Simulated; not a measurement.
# AlCl3 (aluminium trichloride (monomer)) at 6 levels

We compute a comparison of 6 runs (B2PLYP/6-311+G**, B3LYP/6-311+G**, CAM-B3LYP/6-311+G**, SVWN5/6-311+G**, revPBE/6-311+G**, MP2/6-311+G**) of AlCl3 (aluminium trichloride (monomer)). 

The calculation is run with an electronic-structure code.

36 further runs of the same task are left out: 36 set aside as unsound or not needed.

**What is known from experiment.**

The AlCl₃ monomer is a planar molecule of D₃h symmetry, in which three equivalent polar Al–Cl bonds surround an aluminium atom that is short of an electron pair and therefore readily forms the chlorine-bridged dimer Al₂Cl₆.

For the length of these bonds, one reference work gives 2.063 Å from gas electron diffraction [5] and another gives 206.8 pm (2.068 Å) [4], a difference of 0.005 Å. The electron-diffraction distance is averaged over thermal vibration and so exceeds the equilibrium distance of a static calculation, by roughly 0.01 Å.

The valence orbitals appear in the gas-phase photoelectron spectrum, for which a reference work lists six bands. The first four, at 12.01, 12.47, 12.73 and 13.33 eV, are assigned to chlorine π orbitals, and the last two, at 14.04 and 15.97 eV, to σ-bonding orbitals [3]. This count matches the symmetry: in D₃h the six chlorine π orbitals form four levels, two of them doubly degenerate, and the three σ-bonding orbitals form two levels, one of them doubly degenerate. The π bands span 1.32 eV, and the two σ bands lie 1.93 eV apart.

The enthalpy of formation of the gaseous monomer from the elements is given in compilations as −584.50 kJ/mol [1] and −583.2 kJ/mol [2], which differ by 1.3 kJ/mol. Both refer to one mole of AlCl₃ units as separate molecules, so the energy released on dimerisation is not included.

Sources

[1] a printed reference work, on thermochemical data of aluminium and boron compounds
[2] a printed reference work, on standard thermodynamic data of inorganic compounds
[3] a printed reference work, on photoelectron spectra of gaseous metal halides and oxides
[4] a printed reference work, on bond lengths and angles of period 3 molecules
[5] a printed reference work, on gas-phase structures of small inorganic molecules

This is context; the session makes no direct comparison.

### 1 The structure to begin with

AlCl3: 4 atoms, total charge 0, spin state singlet. SMILES: `Cl[Al](Cl)Cl`. One bond was lengthened or shortened from a relaxed shape.

Bond lengths: Cl1–Al2 2.379 Å, Al2–Cl3 2.069 Å, Al2–Cl4 2.069 Å. Angles: Cl1–Al2–Cl3 120.0°, Cl1–Al2–Cl4 120.0°, Cl3–Al2–Cl4 120.0°.

### 2 The energy at B2PLYP/6-311+G(d,p) (run 1)

molecule.yaml

```yaml
basis:
  gaussian: {orbitals: 6-311+G_st__st_-spherical.json}
crystal:
  periodic: [false, false, false]
  atoms:
    - symbol: Cl
      position_ang: [-1.305289, -0.124704, 1.985115]
    - symbol: Al
      position_ang: [0.000010, 0.000000, -0.000020]
    - symbol: Cl
      position_ang: [1.741960, -1.104030, -0.163630]
    - symbol: Cl
      position_ang: [-0.606920, 1.212480, -1.562570]
hamiltonian: {xc: {name: B2PLYP}}
correlation: {frozen_orbitals: {Al: 5, Cl: 5}}
accuracy: high
output: {orbitals: {seedname: orbitals}}
```

The basis set 6-311+G** is read from a file made from the Basis Set Exchange's data (not shown).

Command:

```
$ dft run molecule.yaml --threads 1 --pin off --max-ram 3480MiB --events-out events.jsonl --progress --plain --runs-dir runs
```

What it wrote:

```text
Warning: RAYON_NUM_THREADS=1 ignored (pool sized by the plan → 1); use --threads N
Functional definition: B2PLYP
  name "B2PLYP"
  parameter a = 0.53
  parameter c = 0.27
  exchange = (1 - a)*b88_x + a*exact_x
  correlation = (1 - c)*lyp_c + c*(mp2_os + mp2_ss)
1866 factors; integrals over basis functions are off by at most 1.6e-8 eV
mean field evaluation 1: about -44150.5133 eV, gradient 2.1e1 eV
mean field evaluation 2: about -44150.5227 eV, gradient 2.1e1 eV
mean field evaluation 4: about -44151.8307 eV, gradient 1.2e0 eV
mean field evaluation 8: about -44151.8369 eV, gradient 2.7e-2 eV
mean field evaluation 16: about -44151.8369 eV, gradient 6.1e-6 eV
mean field -44151.83693325 eV, -1622.5500801071 hartree, gradient 5.7e-8 eV, S^2 0.000000; 0 other end points of the search recorded, 0 dependent functions left out
20 core orbitals not correlated: weight in the atoms' cores, before any rotation towards them, 1.000 or more for the frozen orbitals, at most 0.000 for the correlated occupied ones
reference -44151.83695699 eV, -1622.5500809794 hartree; 12, 12 occupied and 88, 88 virtual orbitals, 1866 factors
second order -15.29391577 eV of doubles, -0.00000000 eV of singles
Total energy: -44155.96631425 eV, -1622.7018320597 hartree
```

Wall time 20 s (1 thread of Arm Neoverse V2, shared host); peak memory 0.38 GiB.

### 3 The energy at B3LYP/6-311+G(d,p) (run 2)

run.yaml

```yaml
basis:
  gaussian: {orbitals: 6-311+G_st__st_-spherical.json}
crystal:
  periodic: [false, false, false]
  atoms:
    - symbol: Cl
      position_ang: [-1.305289, -0.124704, 1.985115]
    - symbol: Al
      position_ang: [0.000010, 0.000000, -0.000020]
    - symbol: Cl
      position_ang: [1.741960, -1.104030, -0.163630]
    - symbol: Cl
      position_ang: [-0.606920, 1.212480, -1.562570]
hamiltonian: {xc: {name: B3LYP}}
accuracy: high
output: {orbitals: {seedname: orbitals}}
```

The basis set 6-311+G** is read from a file made from the Basis Set Exchange's data (not shown).

Command:

```
$ dft run run.yaml --threads 1 --pin off --max-ram 3480MiB --events-out events.jsonl --progress --plain --runs-dir runs
```

What it wrote:

```text
Warning: RAYON_NUM_THREADS=1 ignored (pool sized by the plan → 1); use --threads N
Functional definition: B3LYP
  name "B3LYP"
  parameter a0 = 0.2
  parameter ax = 0.72
  parameter ac = 0.81
  exchange = (1 - a0 - ax)*slater_x + ax*b88_x + a0*exact_x
  correlation = (1 - ac)*vwn_rpa_c + ac*lyp_c
1866 factors; integrals over basis functions are off by at most 1.6e-8 eV
mean field evaluation 1: about -44171.2218 eV, gradient 2.4e1 eV
mean field evaluation 2: about -44170.0775 eV, gradient 3.4e1 eV
mean field evaluation 4: about -44172.8368 eV, gradient 1.1e0 eV
mean field evaluation 8: about -44172.8998 eV, gradient 1.2e-1 eV
mean field evaluation 16: about -44172.8998 eV, gradient 4.8e-6 eV
mean field -44172.89980122 eV, -1623.3241262281 hartree, gradient 6.7e-8 eV, S^2 0.000000; 0 other end points of the search recorded, 0 dependent functions left out
reference -44172.89983956 eV, -1623.3241276368 hartree; 32, 32 occupied and 88, 88 virtual orbitals, 1866 factors
Total energy: -44172.89983956 eV, -1623.3241276368 hartree
```

Run time: 15 s. Hardware: 1 thread of Arm Neoverse V2, shared host; peak memory 0.39 GiB.

Run 3 isn't shown in full; the table further down has it.

### 4 The energy at SVWN5/6-311+G(d,p) (run 4)

input.yaml

```yaml
crystal:
  periodic: [false, false, false]
  atoms:
    - {symbol: Cl, position_ang: [-1.305289, -0.124704, 1.985115]}
    - {symbol: Al, position_ang: [0.000010, 0.000000, -0.000020]}
    - {symbol: Cl, position_ang: [1.741960, -1.104030, -0.163630]}
    - {symbol: Cl, position_ang: [-0.606920, 1.212480, -1.562570]}
basis:
  gaussian: {orbitals: 6-311+G_st__st_-spherical.json}
hamiltonian: {xc: {name: SVWN5}}
accuracy: high
output: {orbitals: {seedname: orbitals}}
```

The basis set 6-311+G** is read from a file made from the Basis Set Exchange's data (not shown).

Command:

```
$ dft run input.yaml --threads 1 --pin off --max-ram 3480MiB --events-out events.jsonl --progress --plain --runs-dir runs
```

What it wrote:

```text
Warning: RAYON_NUM_THREADS=1 ignored (pool sized by the plan → 1); use --threads N
Functional definition: SVWN5
  name "SVWN5"
  exchange = slater_x
  correlation = vwn5_c
1866 factors; integrals over basis functions are off by at most 1.6e-8 eV
mean field evaluation 1: about -44020.4781 eV, gradient 2.5e1 eV
mean field evaluation 2: about -44017.4973 eV, gradient 4.3e1 eV
mean field evaluation 4: about -44022.1205 eV, gradient 2.8e0 eV
mean field evaluation 8: about -44022.1283 eV, gradient 7.2e-2 eV
mean field evaluation 16: about -44022.1283 eV, gradient 2.5e-5 eV
mean field -44022.12830914 eV, -1617.7833760907 hartree, gradient 1.6e-8 eV, S^2 0.000000; 0 other end points of the search recorded, 0 dependent functions left out
reference -44022.12831458 eV, -1617.7833762903 hartree; 32, 32 occupied and 88, 88 virtual orbitals, 1866 factors
Total energy: -44022.12831458 eV, -1617.7833762903 hartree
```

Wall time 6.3 s (1 thread of Arm Neoverse V2, shared host); peak memory 0.27 GiB.

Run 5 isn't shown in full; the table further down has it.

### 5 The energy at MP2/6-311+G(d,p) (run 6)

molecule.yaml

```yaml
basis:
  gaussian:
    orbitals: 6-311+G_st__st_-spherical.json
crystal:
  periodic: [false, false, false]
  atoms:
    - {symbol: Cl, position_ang: [-1.305289, -0.124704, 1.985115]}
    - {symbol: Al, position_ang: [0.000010, 0.000000, -0.000020]}
    - {symbol: Cl, position_ang: [1.741960, -1.104030, -0.163630]}
    - {symbol: Cl, position_ang: [-0.606920, 1.212480, -1.562570]}
accuracy: high
magnetization:
  spin_polarized: false
  initial_magnetization: 0
correlation:
  method: mp2
  frozen_orbitals: {Al: 5, Cl: 5}
```

The basis set 6-311+G** is read from a file made from the Basis Set Exchange's data (not shown).

Command:

```
$ dft run molecule.yaml --threads 1 --pin off --max-ram 3480MiB --events-out events.jsonl --progress --plain --runs-dir runs
```

What it wrote:

```text
Warning: RAYON_NUM_THREADS=1 ignored (pool sized by the plan → 1); use --threads N
Functional definition: HF
  name "HF"
  exchange = exact_x
  correlation = 0
1866 factors; integrals over basis functions are off by at most 1.6e-8 eV
mean field evaluation 1: about -44098.7074 eV, gradient 2.1e1 eV
mean field evaluation 2: about -44098.7308 eV, gradient 2.1e1 eV
mean field evaluation 4: about -44100.1261 eV, gradient 1.4e0 eV
mean field evaluation 8: about -44100.1396 eV, gradient 3.1e-5 eV
mean field -44100.13958983 eV, -1620.6502377782 hartree, gradient 3.1e-8 eV, S^2 0.000000; 0 other end points of the search recorded, 0 dependent functions left out
20 core orbitals not correlated: weight in the atoms' cores, before any rotation towards them, 1.000 or more for the frozen orbitals, at most 0.000 for the correlated occupied ones
reference -44100.13958983 eV, -1620.6502377782 hartree; 12, 12 occupied and 88, 88 virtual orbitals, 1866 factors
second order -12.45562736 eV of doubles, -0.00000000 eV of singles
Total energy: -44112.59521720 eV, -1621.1079736411 hartree
```

Wall time 5.7 s (1 thread of Arm Neoverse V2, shared host); peak memory 0.33 GiB.

### 6 Overview of the runs

```csv
run,level,frozen core orbitals,energy (Eh),HOMO energy (eV),LUMO energy (eV),HOMO–LUMO gap (eV),wall time
1,B2PLYP/6-311+G**,20,-1622.701832,-10.34,-1.38,8.96,20 s
2,B3LYP/6-311+G**,–,-1623.324128,-8.85,-2.74,6.12,15 s
3,CAM-B3LYP/6-311+G**,–,-1623.305532,-10.53,-1.56,8.97,16 s
4,SVWN5/6-311+G**,–,-1617.783376,-7.89,-3.56,4.33,6.3 s
5,revPBE/6-311+G**,–,-1622.948484,-7.68,-3.19,4.49,9.6 s
6,MP2/6-311+G**,20,-1621.107974,–,–,–,5.7 s
```

### 7 Summary of results

| quantity | value |
| --- | --- |
| run 6: total energy | -1621.10797 Eh |
| run 6: correlation energy (20 core orbitals frozen) | -457.7 mEh |

What this shows: Over runs 1, 2, 3, 4, 5 the HOMO–LUMO gap runs from 4.33 eV (SVWN5/6-311+G**) to 8.97 eV (CAM-B3LYP/6-311+G**). Totals of different functionals can't be ranked against each other. All runs together took 72 s, the longest 20 s.
